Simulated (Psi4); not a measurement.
**r2SCAN/def2-TZVPPD (core potential) run of InCl (SMILES [Cl][In])**

Aim: the vertical singlet–triplet gap of InCl at r2SCAN/def2-TZVPPD (core potential), from 2 runs. 

The calculation is run with Psi4 1.11.

1 further run of the same task is left out (it didn't finish).

**Experimental background.**

These values, all taken from reference works, describe free InCl in the gas phase, not solid indium(I) chloride. In the ¹Σ ground state the bond length is 2.4012 Å [4]. Microwave spectroscopy gives Bₑ = 0.1090580 cm⁻¹ for ¹¹⁵In³⁵Cl in the X ¹Σ⁺ state [3], which corresponds to the same bond length. The harmonic wavenumber ωₑ of that state, from electronic band spectra, is 317.4 cm⁻¹ [3], to be compared with a computed harmonic value. In the excited A ³Π₀⁺ state the bond is shorter and stiffer: band spectra give rₑ = 2.333 Å, Bₑ = 0.1155 cm⁻¹ and ωₑ = 340.3 cm⁻¹ [3].

The dissociation energy D₀ of ¹¹⁵In³⁵Cl is given as 428 kJ/mol [1] and, from thermochemical data with spectroscopic evidence, as 4.44 eV [3], which is the same energy in other units. Another compilation gives 435 kJ/mol for the bond strength [2]. The difference of 7 kJ/mol is smaller than the effect of spin-orbit coupling, which lowers the separated atoms, chiefly indium, more than the molecule. A calculation that omits it overestimates the dissociation energy by roughly 20 kJ/mol (0.2 eV), before any other error.

The first ionisation energy is listed as 9.51 eV, a value that its source marks as less certain [6], while photoelectron spectroscopy gives a vertical value of 9.75 eV [3]. The latter is the one to set beside an energy difference computed at the geometry of the neutral molecule. In the ultraviolet, molecular absorption spectrometry uses a wavelength of 267.2 nm [5].

Microwave spectroscopy gives nuclear quadrupole coupling constants e²Qq of −657 MHz at indium and −13.7 MHz at chlorine [7]. A second compilation lists 657.48 MHz for ¹¹⁵In [8], which matches the microwave result in magnitude but not in sign, and is best read as a magnitude. The chlorine coupling is far weaker than in a free chlorine atom, as expected for a strongly ionic bond.

Sources

[1] a printed reference work, on Group 13 diatomic hydrides and halides
[2] a printed reference work, on melting points, boiling points and bond dissociation energies
[3] a printed reference work, on spectroscopic constants of diatomic indium halides
[4] a printed reference work, on bond properties of heteronuclear diatomic molecules
[5] a printed reference work, on molecular absorption spectrometry of diatomic metal halides
[6] a printed reference work, on gas-phase ionization energies and ion thermochemistry of chlorine compounds
[7] a printed reference work, on nuclear quadrupole coupling in group III compounds
[8] a printed reference work, on nuclear quadrupole resonance data for metal compounds

This is context; the session makes no direct comparison.

**1. The system as given**

The species is InCl (2 atoms), meant as a singlet with charge 0. SMILES: `[Cl][In]`. The coordinates come from a PBE0-D4/def2-TZVP relaxation.

Bond lengths: Cl1–In2 2.414 Å.

**2. The energy at r2SCAN/def2-TZVPPD (core potential)**

File calc.py:

```python
import psi4

psi4.set_memory('2200 MB')
psi4.set_num_threads(1)
psi4.set_output_file('run.log', False)

m = psi4.geometry("""
0 1
Cl     0.000000     0.000000    -0.013930
In     0.000000     0.000000     2.399590
units angstrom
symmetry c1
no_reorient
no_com
""")

psi4.set_options({
    'basis': 'def2-TZVPPD',
    'puream': True,
    'e_convergence': 1e-09,
    'd_convergence': 1e-08,
    'scf_type': 'pk',
    'dft_radial_points': 99,
    'dft_spherical_points': 590,
})

e_tot = psi4.energy("r2scan")
print(f'r2scan energy: {e_tot:.10f} Eh')
```

Started as:

```sh
$ python calc.py
```

run.log:

```text
[...]
    !!!  WARNING: ECP capability is in beta. Please check occupations closely.  !!!
[...]
  Running in c1 symmetry.
[...]
  Nuclear repulsion =   78.274165620831809
[...]
  Multiplicity = 1
[...]
  Nalpha       = 19
  Nbeta        = 19
[...]
    Number of basis functions: 107
[...]
   @RKS iter   1:  -650.25315613373937   -7.12715e-01   6.86291e-03 DIIS/ADIIS
[...]
   @RKS iter  12:  -650.47097927429809   -9.89075e-12   4.06905e-09 DIIS
[...]
    Orbital Energies [Eh]
    ---------------------
    Doubly Occupied:
       1A   -101.139824     2A     -9.316693     3A     -7.056018
       4A     -7.054079     5A     -7.054079     6A     -4.622423
       7A     -3.026696     8A     -3.026696     9A     -3.019199
      10A     -0.747252    11A     -0.721157    12A     -0.721157
      13A     -0.715116    14A     -0.715116    15A     -0.693683
      16A     -0.360035    17A     -0.269666    18A     -0.269666
      19A     -0.243127
[...]
  @RKS Final Energy:  -650.47097927429809
   => Energetics <=
    Nuclear Repulsion Energy =             78.2741656208318091
    One-Electron Energy =               -1127.5311796040168701
    Two-Electron Energy =                 443.8293053065229401
    DFT Exchange-Correlation Energy =     -45.0432705976358605
    Empirical Dispersion Energy =           0.0000000000000000
    VV10 Nonlocal Energy =                  0.0000000000000000
    Total Energy =                       -650.4709792742980881
[...]
 Multipole Moments:
 ------------------------------------------------------------------------------------
     Multipole            Electronic (a.u.)      Nuclear  (a.u.)        Total (a.u.)
 ------------------------------------------------------------------------------------
 L = 1.  Multiply by 2.5417464519 to convert [e a0] to [Debye]
 Dipole X            :         -0.0000000            0.0000000           -0.0000000
 Dipole Y            :         -0.0000001            0.0000000           -0.0000001
 Dipole Z            :        -93.4411507           94.7784201            1.3372694
 Magnitude           :                                                    1.3372694
[...]
```

The script printed:

```text
r2scan energy: -650.4709792743 Eh
```

Wall time 26 s (1 thread of AMD EPYC 7R43 (Zen 3), shared host); peak memory 0.8 GiB.

**3. The triplet: energy and gradient at U-r2SCAN/def2-TZVPPD (core potential)**

File clin.py:

```python
import psi4

psi4.set_memory(2200000000)
psi4.set_num_threads(1)
psi4.core.set_output_file('clin.out', False)

geom = psi4.geometry("""
0 3
Cl     0.000000     0.000000    -0.013930
In     0.000000     0.000000     2.399590
symmetry c1
no_reorient
no_com
""")

options = {'basis': 'def2-TZVPPD', 'reference': 'uks', 'puream': True, 'e_convergence': 1e-09, 'd_convergence': 1e-08, 'scf_type': 'pk', 'dft_radial_points': 99, 'dft_spherical_points': 590, 'maxiter': 100}
psi4.set_options(options)

result, w = psi4.gradient('r2scan', molecule=geom, return_wfn=True)
psi4.oeprop(w, 'QUADRUPOLE', 'WIBERG_LOWDIN_INDICES', 'LOWDIN_CHARGES', title='R2SCAN')
print('gradient / Eh bohr^-1')
print(result.np.round(6))
print(f'energy = {w.energy():.10f} Eh')
for k, v in sorted(psi4.core.scalar_variables().items()):
    print(f'{k:45s} {v:18.10f}')
```

Started as:

```sh
$ python clin.py
```

clin.out (excerpt; [...] marks lines left out):

```text
[...]
    !!!  WARNING: ECP capability is in beta. Please check occupations closely.  !!!
[...]
  Running in c1 symmetry.
[...]
  Nuclear repulsion =   78.274165620831809
[...]
  Multiplicity = 3
[...]
  Nalpha       = 20
  Nbeta        = 18
[...]
    Number of basis functions: 107
[...]
   @UKS iter   1:  -650.10913354390038   -5.68693e-01   6.79932e-03 ADIIS/DIIS
[...]
   @UKS iter  27:  -650.34645360806371   -1.10276e-11   5.29424e-09 DIIS
[...]
   @S^2 Observed:                2.005419132E+00
[...]
  @UKS Final Energy:  -650.34645360806371
   => Energetics <=
    Nuclear Repulsion Energy =             78.2741656208318091
    One-Electron Energy =               -1126.2561190430189981
    Two-Electron Energy =                 442.6510261567539146
    DFT Exchange-Correlation Energy =     -45.0155263426303804
    Empirical Dispersion Energy =           0.0000000000000000
    VV10 Nonlocal Energy =                  0.0000000000000000
    Total Energy =                       -650.3464536080637117
[...]
  -Total Gradient:
     Atom            X                  Y                   Z
    ------   -----------------  -----------------  -----------------
       1        0.000000000577     0.000000000125    -0.010521341852
       2       -0.000000000504    -0.000000000072     0.010346208749
[...]
 Multipole Moments:
 ------------------------------------------------------------------------------------
     Multipole            Electronic (a.u.)      Nuclear  (a.u.)        Total (a.u.)
 ------------------------------------------------------------------------------------
 L = 1.  Multiply by 2.5417464519 to convert [e a0] to [Debye]
 Dipole X            :         -0.0000001            0.0000000           -0.0000001
 Dipole Y            :         -0.0000000            0.0000000           -0.0000000
 Dipole Z            :        -93.8703739           94.7784201            0.9080463
 Magnitude           :                                                    0.9080463
 L = 2.  Multiply by 1.3450342976 to convert [e a0^2] to [Debye ang]
 Quadrupole XX       :        -25.1186130            0.0000000          -25.1186130
 Quadrupole XY       :          0.6739679            0.0000000            0.6739679
[...]
```

The script printed:

```text
gradient / Eh bohr^-1
[[ 0.        0.       -0.010521]
 [-0.       -0.        0.010346]]
energy = -650.3464536081 Eh
CURRENT ENERGY                                   -650.3464536081
CURRENT REFERENCE ENERGY                         -650.3464536081
DD SOLVATION ENERGY                                 0.0000000000
DFT FUNCTIONAL TOTAL ENERGY                      -650.3464536081
DFT TOTAL ENERGY                                 -650.3464536081
DFT VV10 ENERGY                                     0.0000000000
DFT XC ENERGY                                     -45.0155263426
GRID ELECTRONS ALPHA                               20.0000001294
GRID ELECTRONS BETA                                18.0000001279
GRID ELECTRONS TOTAL                               38.0000002574
NUCLEAR REPULSION ENERGY                           78.2741656208
ONE-ELECTRON ENERGY                             -1126.2561190430
PCM POLARIZATION ENERGY                             0.0000000000
PE ENERGY                                           0.0000000000
SCF ITERATION ENERGY                             -650.3464536081
SCF ITERATIONS                                     27.0000000000
SCF TOTAL ENERGY                                 -650.3464536081
TWO-ELECTRON ENERGY                               442.6510261568
XC GRID RADIAL POINTS                              99.0000000000
XC GRID SPHERICAL POINTS                          590.0000000000
XC GRID TOTAL POINTS                           112771.0000000000
```

It took 88 s on 1 thread of AMD EPYC 7R43 (Zen 3), shared host; peak memory 0.8 GiB.

**4. What came out**

Level: r2SCAN/def2-TZVPPD (core potential).

```
                                        quantity          value
                           singlet: total energy  -650.47098 Eh
                          singlet: dipole moment         3.40 D
                            singlet: HOMO energy       -6.62 eV
                            singlet: LUMO energy       -2.29 eV
                          singlet: HOMO–LUMO gap        4.33 eV
                           triplet: total energy  -650.34645 Eh
                          triplet: dipole moment         2.31 D
     triplet: HOMO energy (highest over α and β)       -3.55 eV
                                   triplet: ⟨S²⟩          2.005
               triplet: largest force on an atom     0.541 eV/Å
vertical energy of the triplet above the singlet       3.389 eV
```

**Reading.** At this shape the triplet lies 3.39 eV (78 kcal/mol) above the singlet.
